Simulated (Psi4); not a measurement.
# BCl3 (boron trichloride) at r2SCAN/cc-pCVDZ (sweep point 2)

Aim: the vertical ionisation energy of BCl3 (boron trichloride) at r2SCAN/cc-pCVDZ (sweep point 2), from 2 runs. 

Program for the calculation: Psi4 1.11.

**Experimental background.**

Boron trichloride is a planar, trigonal molecule (D₃h) in which three equal B–Cl σ bonds are supplemented by π donation from chlorine into the otherwise empty boron p orbital.

The bond length from gas electron diffraction is 1.742 Å [6]. An older compiled value, 1.72 ± 0.01 Å [5], is short against the modern distance of about 1.74 Å, and the diffraction value is to be preferred. Being averaged over vibration, the latter exceeds the equilibrium distance by some thousandths of an ångström, which matters at the precision quoted.

The π system and the chlorine lone pairs appear in compiled ultraviolet photoelectron data for the gas. The first ionisation, from the in-plane lone-pair orbital 1a₂′, has an adiabatic energy of 11.64 ± 0.02 eV and a vertical energy of 11.73 ± 0.01 eV [4]. For the band assigned to 1e″, the out-of-plane lone pairs, the corresponding energies are 12.19 ± 0.04 and 12.39 ± 0.02 eV [4]; this assignment is disputed, and another study gives the band to the in-plane orbital 3e′. The π-bonding orbital 1a₂″ follows at 14.22 ± 0.02 eV adiabatic and 14.42 ± 0.01 eV vertical [4]. The vertical energies are the ones to set beside a calculation that keeps the cation at the neutral geometry; the adiabatic ones call for a relaxed cation.

The strength of the bonds is reflected in the enthalpy of formation of the gas from the elements, compiled as −96.5 kcal/mol at 298 K [1, 2]. The value of −403.76 kJ/mol in another reference work [3] is the same figure in other units, so the three entries are best counted as one.

Sources

[1] a printed reference work, on thermochemical data for barium, beryllium, bismuth, boron compounds
[2] a printed reference work, on standard thermodynamic properties of inorganic and organic compounds
[3] a printed reference work, on standard thermodynamic data of inorganic and organic substances
[4] a printed reference work, on ultraviolet photoelectron ionization energies of small molecules
[5] a printed reference work, on bond lengths and angles of inorganic molecules
[6] a printed reference work, on gas-phase structures of small inorganic molecules

This is context; the session makes no direct comparison.

## 1. The molecule

The species is BCl3 (4 atoms), meant as a singlet with charge 0. SMILES: `ClB(Cl)Cl`. The shape is that of a PBE0-D4/def2-TZVP optimisation.

Bond lengths: Cl1–B2 1.737 Å, B2–Cl3 1.737 Å, B2–Cl4 1.737 Å. Angles: Cl1–B2–Cl3 120.0°, Cl1–B2–Cl4 120.0°, Cl3–B2–Cl4 120.0°.

## 2. A single-point energy at r2SCAN/cc-pCVDZ (sweep point 2)

Input file bcl3.dat:

```
memory 1600 MB

molecule molecule1 {
  Cl    -0.48739816     0.97593016     3.09601390
  B      0.00000000     0.00000000    -0.00001890
  Cl     1.78014091    -2.68919366    -0.61227126
  Cl    -1.29276164     1.71324460    -2.48370484
  units bohr
  symmetry c1
}

set {
  basis cc-pCVDZ
  puream true
  scf_type pk
  dft_radial_points 99
  dft_spherical_points 590
}

e_tot, wfn = energy('r2scan', return_wfn=True)
print_variables()
```

On the command line:

```bash
$ psi4 -n 1 bcl3.dat bcl3.out
```

bcl3.out:

```text
[...]
  Running in c1 symmetry.
[...]
  Nuclear repulsion =  230.173161837595160
[...]
  Multiplicity = 1
[...]
  Nalpha       = 28
  Nbeta        = 28
[...]
    Number of basis functions: 99
[...]
   @RKS iter   1: -1405.42303556475849    7.93382e-02   4.89094e-03 DIIS/ADIIS
[...]
   @RKS iter   7: -1405.49119746402584   -2.01646e-08   9.59121e-08 DIIS
[...]
    Orbital Energies [Eh]
    ---------------------
    Doubly Occupied:
       1A   -101.207306     2A   -101.207305     3A   -101.207303
       4A     -9.386346     5A     -9.386345     6A     -9.386297
       7A     -7.127642     8A     -7.127640     9A     -7.127639
      10A     -7.122216    11A     -7.122216    12A     -7.122214
      13A     -7.120017    14A     -7.120015    15A     -7.120014
      16A     -6.779787    17A     -0.862399    18A     -0.811780
      19A     -0.811775    20A     -0.504480    21A     -0.433465
      22A     -0.433463    23A     -0.387217    24A     -0.327354
      25A     -0.327352    26A     -0.324165    27A     -0.324161
      28A     -0.293033
[...]
  @RKS Final Energy: -1405.49119746402584
   => Energetics <=
    Nuclear Repulsion Energy =            230.1731618375951598
    One-Electron Energy =               -2398.0171141857949806
    Two-Electron Energy =                 851.1593238760881377
    DFT Exchange-Correlation Energy =     -88.8065689919141477
    Empirical Dispersion Energy =           0.0000000000000000
    VV10 Nonlocal Energy =                  0.0000000000000000
    Total Energy =                      -1405.4911974640258450
[...]
 Multipole Moments:
 ------------------------------------------------------------------------------------
     Multipole            Electronic (a.u.)      Nuclear  (a.u.)        Total (a.u.)
 ------------------------------------------------------------------------------------
 L = 1.  Multiply by 2.5417464519 to convert [e a0] to [Debye]
 Dipole X            :         -0.0000184           -0.0000020           -0.0000204
 Dipole Y            :          0.0000326           -0.0000020            0.0000306
 Dipole Z            :         -0.0000638            0.0000100           -0.0000538
 Magnitude           :                                                    0.0000652
[...]
```

It took 18 s on 1 thread of Intel Xeon 6975P-C (Granite Rapids), shared host; peak memory 0.84 GiB.

## 3. The doublet cation, same level

Input file bcl3.in:

```
memory 1600 MB

molecule m {
  1 2
  Cl    -0.48739816     0.97593016     3.09601390
  B      0.00000000     0.00000000    -0.00001890
  Cl     1.78014091    -2.68919366    -0.61227126
  Cl    -1.29276164     1.71324460    -2.48370484
  units au
  symmetry c1
}

set {
  basis                cc-pCVDZ
  reference            uks
  puream               true
  scf_type             pk
  dft_radial_points    99
  dft_spherical_points 590
  maxiter              100
}

e, wfn = energy('r2scan', return_wfn=True)
```

On the command line:

```bash
$ psi4 bcl3.in bcl3.out -n 1
```

bcl3.out:

```text
[...]
  Running in c1 symmetry.
[...]
  Nuclear repulsion =  230.173161837595160
[...]
  Multiplicity = 2
[...]
  Nalpha       = 28
  Nbeta        = 27
[...]
    Number of basis functions: 99
[...]
   @UKS iter   1: -1405.05576216922032    4.46612e-01   3.70120e-03 DIIS/ADIIS
[...]
   @UKS iter  10: -1405.08339670587861   -2.01410e-07   1.58191e-07 DIIS
[...]
   @S^2 Observed:                7.525229634E-01
[...]
    Orbital Energies [Eh]
    ---------------------
    Alpha Occupied:
       1A   -101.476079     2A   -101.476078     3A   -101.476076
       4A     -9.651656     5A     -9.651655     6A     -9.651608
       7A     -7.392414     8A     -7.392413     9A     -7.392412
      10A     -7.391609    11A     -7.391608    12A     -7.391607
      13A     -7.385474    14A     -7.385473    15A     -7.385473
      16A     -7.016390    17A     -1.116770    18A     -1.068699
      19A     -1.068695    20A     -0.746514    21A     -0.679156
      22A     -0.679154    23A     -0.623331    24A     -0.585568
      25A     -0.585566    26A     -0.564066    27A     -0.564065
      28A     -0.557740
    Alpha Virtual:
[...]
  @UKS Final Energy: -1405.08339670587861
   => Energetics <=
    Nuclear Repulsion Energy =            230.1731618375951598
    One-Electron Energy =               -2383.7280925684026442
    Two-Electron Energy =                 836.8946535332959229
    DFT Exchange-Correlation Energy =     -88.4231195083670940
    Empirical Dispersion Energy =           0.0000000000000000
    VV10 Nonlocal Energy =                  0.0000000000000000
    Total Energy =                      -1405.0833967058786129
[...]
 Multipole Moments:
 ------------------------------------------------------------------------------------
     Multipole            Electronic (a.u.)      Nuclear  (a.u.)        Total (a.u.)
 ------------------------------------------------------------------------------------
 L = 1.  Multiply by 2.5417464519 to convert [e a0] to [Debye]
 Dipole X            :         -0.0000056           -0.0000020           -0.0000076
 Dipole Y            :          0.0000165           -0.0000020            0.0000145
 Dipole Z            :         -0.0000260            0.0000100           -0.0000160
 Magnitude           :                                                    0.0000229
[...]
```

Wall time 23 s (1 thread of Intel Xeon 6975P-C (Granite Rapids), shared host); peak memory 0.84 GiB.

## 4. What came out

At r2SCAN/cc-pCVDZ (sweep point 2):

| quantity | value |
| --- | --- |
| singlet BCl3: total energy | -1405.49120 Eh |
| singlet BCl3: dipole moment | 0.00 D |
| singlet BCl3: HOMO energy | -7.97 eV |
| singlet BCl3: LUMO energy | -2.17 eV |
| singlet BCl3: HOMO–LUMO gap | 5.81 eV |
| doublet cation: total energy | -1405.08340 Eh |
| doublet cation: HOMO energy (highest over α and β) | -15.14 eV |
| doublet cation: LUMO energy (lowest over α and β) | -14.21 eV |
| doublet cation: ⟨S²⟩ | 0.753 |
| vertical ionisation energy (to the doublet cation) | 11.097 eV |

**Reading.** Removing an electron at fixed nuclei costs 11.10 eV (256 kcal/mol). −ε(HOMO) before ionisation, 7.97 eV, is 3.12 eV below this ionisation energy.
